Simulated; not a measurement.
# An interface of SnSb on SnSe

Method: DFT PBE+D3(BJ), scalar-relativistic, plane waves, PAW.

### 1 The starting structure

Symmetry: Fm-3m, No. 225, cubic system. Conventional cell: a = 5.978 Å, b = 5.978 Å, c = 5.978 Å, α = 90.00°, β = 90.00°, γ = 90.00°. Sn (site symmetry m-3m) is surrounded by 6 Se at 2.99 Å. Se (site symmetry m-3m) is surrounded by 6 Sn at 2.99 Å.

Structure file:

```cif
data_structure
_symmetry_space_group_name_H-M 'Fm-3m'
_symmetry_Int_Tables_number 225
_cell_length_a 5.9775
_cell_length_b 5.9775
_cell_length_c 5.9775
_cell_angle_alpha 90.000
_cell_angle_beta 90.000
_cell_angle_gamma 90.000
_cell_volume 213.58
loop_
_atom_site_label
_atom_site_type_symbol
_atom_site_symmetry_multiplicity
_atom_site_Wyckoff_symbol
_atom_site_fract_x
_atom_site_fract_y
_atom_site_fract_z
_atom_site_occupancy
Sn1 Sn 4 a 0.00000 0.00000 0.00000 1
Se1 Se 4 b 0.50000 0.00000 0.00000 1
```

This cell was relaxed beforehand with the same method: volume 26.70 Å³/atom, gap on the mesh 0.52 eV.

### 2 The second crystal, SnSb

The structure is cubic, space group Fm-3m (No. 225). The conventional cell has a = 6.130 Å, b = 6.130 Å, c = 6.130 Å, α = 90.00°, β = 90.00°, γ = 90.00°. Sn (site symmetry m-3m) has 6 Sb at 3.06 Å as nearest neighbours. Around Sb (site symmetry m-3m) lie 6 Sn at 3.06 Å.

### 3 Probe: one point on a coarse mesh (SnSb)

Contents of input.yaml:

```yaml
crystal:
  lattice:
    - [0.0, -3.065, -3.065]
    - [3.065, 0.0, -3.065]
    - [3.065, -3.065, 0.0]
  atoms:
    - { symbol: Sn, position: [0.0, 0.0, 0.0] }
    - { symbol: Sb, position: [0.5, 0.5, 0.5] }
basis:
  ecutwfc: 420
kpoints:
  mp_grid: { grid: [6, 6, 6] }
hamiltonian:
  xc: pbe
  dispersion: d3bj
scf:
  occupations: { method: gaussian, width: 0.1 }
output:
  forces: true
  stress: true
  eigenvalues: true
```

**Question.** How long does this run take on 1 thread of an Arm CPU, shared host, and how much memory does it need?

About 1.4 s, with a peak of 0.3 GiB.
